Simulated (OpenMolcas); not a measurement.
# NaCl (SMILES [Na][Cl]), step by step

We compute a single-point energy (HF/STO-3G), then the energy (CASSCF(8,8)/STO-3G), then a single-point energy (CASPT2(8,8)/STO-3G), then the energy, then a single-point energy (SC-NEVPT2(8,8)/STO-3G), then a single-point energy, then a single-point energy (MC-PDFT[tPBE](8,8)/STO-3G) of NaCl. 

Program for the calculation: OpenMolcas 26.06.

3 further runs of the same task are left out: 1 for a known fault of the program, 2 set aside as unsound or not needed.

**What is known from experiment.**

The values below come from reference works and describe the free NaCl monomer, not the rock-salt crystal. As compiled figures, they suit a general check of a calculation better than a fine test. The equilibrium bond length is given as 2.36 Å [7] and, for Na³⁵Cl, as 236.1 pm [5], which agree within rounding. The rotational constant is 0.218 cm⁻¹ [9], as expected for the ³⁵Cl species at that distance. For the stretching vibration, the reference works give 366 cm⁻¹ [11] and, for Na³⁵Cl, 364.6 cm⁻¹ [5] and 380 cm⁻¹ [10]. The last is an old, rough figure and lies well above the usual harmonic wavenumber of about 365 cm⁻¹. The 364.6 cm⁻¹ value is labelled a fundamental [5], but it matches the harmonic constant; anharmonicity puts the true fundamental some 3 to 4 cm⁻¹ lower. It is therefore best compared with a calculated harmonic wavenumber.

The dipole moment is listed as 8.97 D [7], 9.00 D [8] and, for Na³⁵Cl, 30.05 × 10⁻³⁰ C m [5]; the last is equivalent to about 9.0 D. Bond energies depend on the dissociation limit chosen. Measured from the potential minimum, separation into Na⁺ and Cl⁻ takes 5.750 eV [4], whereas separation of Na³⁵Cl into neutral atoms takes 406 kJ/mol [5], or about 4.2 eV. The gap of about 1.5 eV is the ionisation energy of sodium less the electron affinity of chlorine, so the two figures are consistent. An experimental bond energy of 98 kcal/mol [6], about 410 kJ/mol, also fits the neutral limit. The first ionisation energy of the monomer is 8.92 ± 0.06 eV [1]. Its electron affinity is given as 0.727 ± 0.01 eV [2] and as 0.66 eV [3]; the lower figure is an older one, and the higher is to be preferred.

Sources

[1] a printed reference work, on gas-phase ionization energies and ion thermochemistry of chlorine compounds
[2] a printed reference work, on electron affinities of molecules and radicals
[3] a printed reference work, on molecular dipole moments, polarizabilities and electron affinities
[4] a printed reference work, on ionic bond model for alkali halide molecules
[5] a printed reference work, on ionic bonding in gas-phase alkali halide molecules
[6] a printed reference work, on polar covalence and bond energies of gaseous halides
[7] a printed reference work, on thermodynamic properties and molecular dipole moments tables
[8] a printed reference work, on bond lengths and dipole moments of small molecules
[9] a printed reference work, on rotational energy levels and spectroscopy of linear molecules
[10] a printed reference work, on molecular spectroscopy data for small molecules
[11] a printed reference work, on vibrational frequencies versus valence and coordination number

The runs below aren't set against these values.

**1. The structure to begin with**

The species is NaCl (2 atoms), meant as a singlet with charge 0. SMILES: `[Na][Cl]`. The Na1–Cl2 distance was set to 4.126 Å, away from the relaxed value.

**2. A single-point energy at HF/STO-3G (run 1)**

Input file step1.inp:

```
&gateway
baslib=$CurrDir
coord
2
bohr
Na    -4.71691703     1.52181912    -2.44810051
Cl     1.92581989    -0.68823825     0.98454731
basis=STO-3G
group=NoSym
&seward
&scf
prorbitals=1 1
```

The basis set STO-3G is read from a file made from the Basis Set Exchange's data (not shown).

On the command line:

```bash
$ export MOLCAS_MEM=1860
$ pymolcas step1.inp > step1.log
```

The log of the run:

```text
--- Start Module: gateway ---
[...]
--- Stop Module: gateway /rc=_RC_ALL_IS_WELL_ ---
--- Start Module: seward ---
[...]
      Basis functions           18
--- Stop Module: seward /rc=_RC_ALL_IS_WELL_ ---
--- Start Module: scf ---
[...]
       Convergence after   7 Iterations
[...]
::    Total SCF energy                               -614.3938818127
[...]
      Total spin, S                                     0.0000000000
[...]
      Total electronic charge=   28.000000
      Total            charge=   -0.000000
[...]
      Dipole Moment (debye):
      Origin of the operator (angstrom)=   -0.3752    0.0997   -0.1995
                   X= -1.6841E+01               Y=  5.6030E+00               Z= -8.7026E+00           Total=  1.9767E+01
      Quadrupole Moment (debye*angstrom):
[...]
--- Stop Module: scf /rc=_RC_ALL_IS_WELL_ ---
[...]
```

Wall time 1.3 s (1 thread of Arm Neoverse V2, shared host); peak memory 0.37 GiB.

**3. The energy at CASSCF(8,8)/STO-3G (run 2)**

Input file step2.input:

```
* ClNa CASSCF

&GATEWAY
 BasLib=$CurrDir
 Coord
 2
 bohr
 Na    -4.71691703     1.52181912    -2.44810051
 Cl     1.92581989    -0.68823825     0.98454731
 Basis=STO-3G
 Group=NoSym

&SEWARD

&RASSCF
 FileOrb=$CurrDir/step1.ScfOrb
 Spin=1
 Nactel=8 0 0
 Inactive=10
 Ras2=8
 OrbListing=Nothing
```

The basis set STO-3G is read from a file made from the Basis Set Exchange's data (not shown).

On the command line:

```bash
$ export MOLCAS_MEM=1860
$ pymolcas step2.input > step2.log
```

The log of the run:

```text
--- Start Module: gateway ---
[...]
--- Stop Module: gateway /rc=_RC_ALL_IS_WELL_ ---
--- Start Module: seward ---
[...]
      Basis functions           18
--- Stop Module: seward /rc=_RC_ALL_IS_WELL_ ---
--- Start Module: rasscf ---
[...]
      Number of active orbitals                  8
[...]
      Spin quantum number                      0.0
[...]
      Active orbitals                            8
[...]
      Number of CSFs                          1764
[...]
      Number of root(s) required                 1
[...]
 ###    WARNING: Problems in orbital optimization.                           ###
 ###############################################################################
  Warning: In symmetry  1, orbital p=  11 has diagonal density matrix element D(p,p) close to two. (2 - D(p,p))=  2.834177E-08
[...]
 ###    WARNING: Problems in orbital optimization.                           ###
 ###############################################################################
  Warning: In symmetry  1, orbital p=  11 has diagonal density matrix element D(p,p) close to two. (2 - D(p,p))=  2.834177E-08
[...]
 ###    WARNING: Problems in orbital optimization.                           ###
 ###############################################################################
  Warning: In symmetry  1, orbital p=  11 has diagonal density matrix element D(p,p) close to two. (2 - D(p,p))=  2.834177E-08
[...]
      Convergence after  4 iterations
[...]
      printout of CI-coefficients larger than  0.05 for root  1
      energy=    -614.393883
      conf/sym  11111111     Coeff  Weight
             1  22220000   1.00000 1.00000
      Natural orbitals and occupation numbers for root  1
      sym 1:   2.000000   1.999999   2.000000   2.000000   0.000001   0.000000   0.000000   0.000000
      ************************************************************************************************************************
      *                                                    Final results                                                     *
[...]
::    RASSCF root number  1 Total energy:   -614.39388259
[...]
      Total electronic charge=   28.000000
      Total            charge=   -0.000000
[...]
      Dipole Moment (debye):
      Origin of the operator (angstrom)=   -0.3752    0.0997   -0.1995
                   X= -1.6841E+01               Y=  5.6030E+00               Z= -8.7025E+00           Total=  1.9767E+01
      Quadrupole Moment (debye*angstrom):
[...]
--- Stop Module: rasscf /rc=_RC_ALL_IS_WELL_ ---
[...]
```

It took 1.4 s on 1 thread of Arm Neoverse V2, shared host; peak memory 0.37 GiB.

**4. A single-point energy at CASPT2(8,8)/STO-3G (run 3)**

Input file step3.inp:

```
&GATEWAY
BasLib=$CurrDir
Coord
2
bohr
Na    -4.71691703     1.52181912    -2.44810051
Cl     1.92581989    -0.68823825     0.98454731
Basis=STO-3G
Group=NoSym
&SEWARD
&RASSCF
FileOrb=$CurrDir/step2.RasOrb
Spin=1
Nactel=8 0 0
Inactive=10
Ras2=8
OrbListing=Nothing
&CASPT2
IPEA=0.25
Imaginary=0.1
Frozen=6
```

The basis set STO-3G is read from a file made from the Basis Set Exchange's data (not shown).

On the command line:

```bash
$ export MOLCAS_MEM=1860
$ pymolcas step3.inp > step3.log
```

The log of the run:

```text
--- Start Module: gateway ---
[...]
--- Stop Module: gateway /rc=_RC_ALL_IS_WELL_ ---
[...]
      Basis functions           18
[...]
--- Start Module: rasscf ---
[...]
      Number of active orbitals                  8
[...]
      Spin quantum number                      0.0
[...]
      Active orbitals                            8
[...]
      Number of CSFs                          1764
[...]
      Number of root(s) required                 1
[...]
 ###    WARNING: Problems in orbital optimization.                           ###
 ###############################################################################
  Warning: In symmetry  1, orbital p=  11 has diagonal density matrix element D(p,p) close to two. (2 - D(p,p))=  4.849148E-09
[...]
 ###    WARNING: Problems in orbital optimization.                           ###
 ###############################################################################
  Warning: In symmetry  1, orbital p=  11 has diagonal density matrix element D(p,p) close to two. (2 - D(p,p))=  4.849148E-09
[...]
      Convergence after  4 iterations
[...]
      printout of CI-coefficients larger than  0.05 for root  1
      energy=    -614.393883
      conf/sym  11111111     Coeff  Weight
             1  22220000   1.00000 1.00000
      Natural orbitals and occupation numbers for root  1
      sym 1:   2.000000   1.999999   2.000000   2.000000   0.000001   0.000000   0.000000   0.000000
      ************************************************************************************************************************
      *                                                    Final results                                                     *
[...]
::    RASSCF root number  1 Total energy:   -614.39388261
[...]
      Total electronic charge=   28.000000
      Total            charge=   -0.000000
[...]
      Dipole Moment (debye):
      Origin of the operator (angstrom)=   -0.3752    0.0997   -0.1995
                   X= -1.6841E+01               Y=  5.6030E+00               Z= -8.7025E+00           Total=  1.9767E+01
      Quadrupole Moment (debye*angstrom):
[...]
--- Stop Module: rasscf /rc=_RC_ALL_IS_WELL_ ---
--- Start Module: caspt2 ---
[...]
 ###    WARNING: User changed nr of frozen orbitals.                         ###
 ###############################################################################
[...]
      E2 (Variational):          -0.0378617890
      Total energy:            -614.4317444036
[...]
      Reference weight:           0.99192
[...]
::    CASPT2 Root  1     Total energy:   -614.43174440
[...]
--- Stop Module: caspt2 /rc=_RC_ALL_IS_WELL_ ---
[...]
```

It took 1.8 s on 1 thread of Arm Neoverse V2, shared host; peak memory 0.37 GiB.

**5. A single-point energy at CASPT2[IPEA 0](8,8)/STO-3G (run 4)**

Input file step4.inp:

```
* ClNa CASPT2
&GATEWAY
BasLib
$CurrDir
Coord
2
bohr
Na    -4.71691703     1.52181912    -2.44810051
Cl     1.92581989    -0.68823825     0.98454731
Basis
STO-3G
Group
NoSym
&SEWARD
&RASSCF
FileOrb
$CurrDir/step2.RasOrb
Spin
1
Nactel
8 0 0
Inactive
10
Ras2
8
OrbListing
Nothing
&CASPT2
IPEA
0
Imaginary
0.1
Frozen
6
```

The basis set STO-3G is read from a file made from the Basis Set Exchange's data (not shown).

On the command line:

```bash
$ export MOLCAS_MEM=1860
$ pymolcas step4.inp > step4.log
```

The log of the run:

```text
--- Start Module: gateway ---
[...]
--- Stop Module: gateway /rc=_RC_ALL_IS_WELL_ ---
[...]
      Basis functions           18
[...]
--- Start Module: rasscf ---
[...]
      Number of active orbitals                  8
[...]
      Spin quantum number                      0.0
[...]
      Active orbitals                            8
[...]
      Number of CSFs                          1764
[...]
      Number of root(s) required                 1
[...]
 ###    WARNING: Problems in orbital optimization.                           ###
 ###############################################################################
  Warning: In symmetry  1, orbital p=  11 has diagonal density matrix element D(p,p) close to two. (2 - D(p,p))=  4.849148E-09
[...]
 ###    WARNING: Problems in orbital optimization.                           ###
 ###############################################################################
  Warning: In symmetry  1, orbital p=  11 has diagonal density matrix element D(p,p) close to two. (2 - D(p,p))=  4.849148E-09
[...]
      Convergence after  4 iterations
[...]
      printout of CI-coefficients larger than  0.05 for root  1
      energy=    -614.393883
      conf/sym  11111111     Coeff  Weight
             1  22220000   1.00000 1.00000
      Natural orbitals and occupation numbers for root  1
      sym 1:   2.000000   1.999999   2.000000   2.000000   0.000001   0.000000   0.000000   0.000000
      ************************************************************************************************************************
      *                                                    Final results                                                     *
[...]
::    RASSCF root number  1 Total energy:   -614.39388261
[...]
      Total electronic charge=   28.000000
      Total            charge=   -0.000000
[...]
      Dipole Moment (debye):
      Origin of the operator (angstrom)=   -0.3752    0.0997   -0.1995
                   X= -1.6841E+01               Y=  5.6030E+00               Z= -8.7025E+00           Total=  1.9767E+01
      Quadrupole Moment (debye*angstrom):
[...]
--- Stop Module: rasscf /rc=_RC_ALL_IS_WELL_ ---
--- Start Module: caspt2 ---
[...]
 ###    WARNING: User changed nr of frozen orbitals.                         ###
 ###############################################################################
[...]
      E2 (Variational):          -0.0380146929
      Total energy:            -614.4318973075
[...]
      Reference weight:           0.99185
[...]
::    CASPT2 Root  1     Total energy:   -614.43189731
[...]
--- Stop Module: caspt2 /rc=_RC_ALL_IS_WELL_ ---
[...]
```

Wall time 1.8 s (1 thread of Arm Neoverse V2, shared host); peak memory 0.37 GiB.

[end of part 1 of 2]
